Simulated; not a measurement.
# MgAu: a closer look at a trial structure

Method: DFT PBE, scalar-relativistic, plane waves, PAW, unless a step names another level.

## 1. The structure to begin with

Symmetry: Pm-3m, No. 221, cubic system. Conventional cell: a = 3.305 Å, b = 3.305 Å, c = 3.305 Å, α = 90.00°, β = 90.00°, γ = 90.00°. Mg (site symmetry m-3m) has 8 Au at 2.86 Å as nearest neighbours. Au (site symmetry m-3m) has 8 Mg at 2.86 Å as nearest neighbours.

As a file:

```
Mg Au
1.0
     3.30503    0.00000    0.00000
     0.00000    3.30503    0.00000
     0.00000    0.00000    3.30503
Mg Au
1 1
Direct
  0.50000 0.50000 0.50000
  0.00000 0.00000 0.00000
```

The cell was relaxed beforehand at this level, from a distorted copy of a database structure. At a tolerance of 0.05 Å it has space group Pm-3m (No. 221); it has 18.05 Å³/atom, an uncorrected energy of -0.61 eV/atom over the elements.

## 2. Static run: bands, density of states and charges

Input file input.yaml:

```yaml
crystal:
  lattice:
    - [3.3050315901, 0.0, 0.0]
    - [0.0, 3.3050315901, 0.0]
    - [0.0, 0.0, 3.3050315901]
  atoms:
    - { symbol: Mg, position: [0.5, 0.5, 0.5] }
    - { symbol: Au, position: [0.0, 0.0, 0.0] }
basis:
  ecutwfc: 420
kpoints:
  mp_grid: { grid: [16, 16, 16] }
  band_path:
    path:
      - [[0.0, 0.0, 0.0], [0.0, 0.5, 0.0], [0.5, 0.5, 0.0], [0.0, 0.0, 0.0], [0.5, 0.5, 0.5], [0.0, 0.5, 0.0]]
      - [[0.5, 0.5, 0.5], [0.5, 0.5, 0.0]]
    npoints: 14
hamiltonian:
  xc: pbe
scf:
  occupations: { method: gaussian, width: 0.1 }
  n_extra_bands: 6
output:
  forces: true
  stress: true
  eigenvalues: true
  populations: true
  dos: { projected: true, de: 0.02, nscf_kmesh: { grid: [20, 20, 20] } }
  bader: true
```

Started as:

```console
$ dft run input.yaml --threads 1 --pin off --max-ram 2048MiB --backend cpu --events-out ev --progress --plain --runs-dir out
```

What time and memory should one allow on 1 thread of Arm Neoverse V2, shared host?

About 17 s, with a peak of 0.39 GiB.
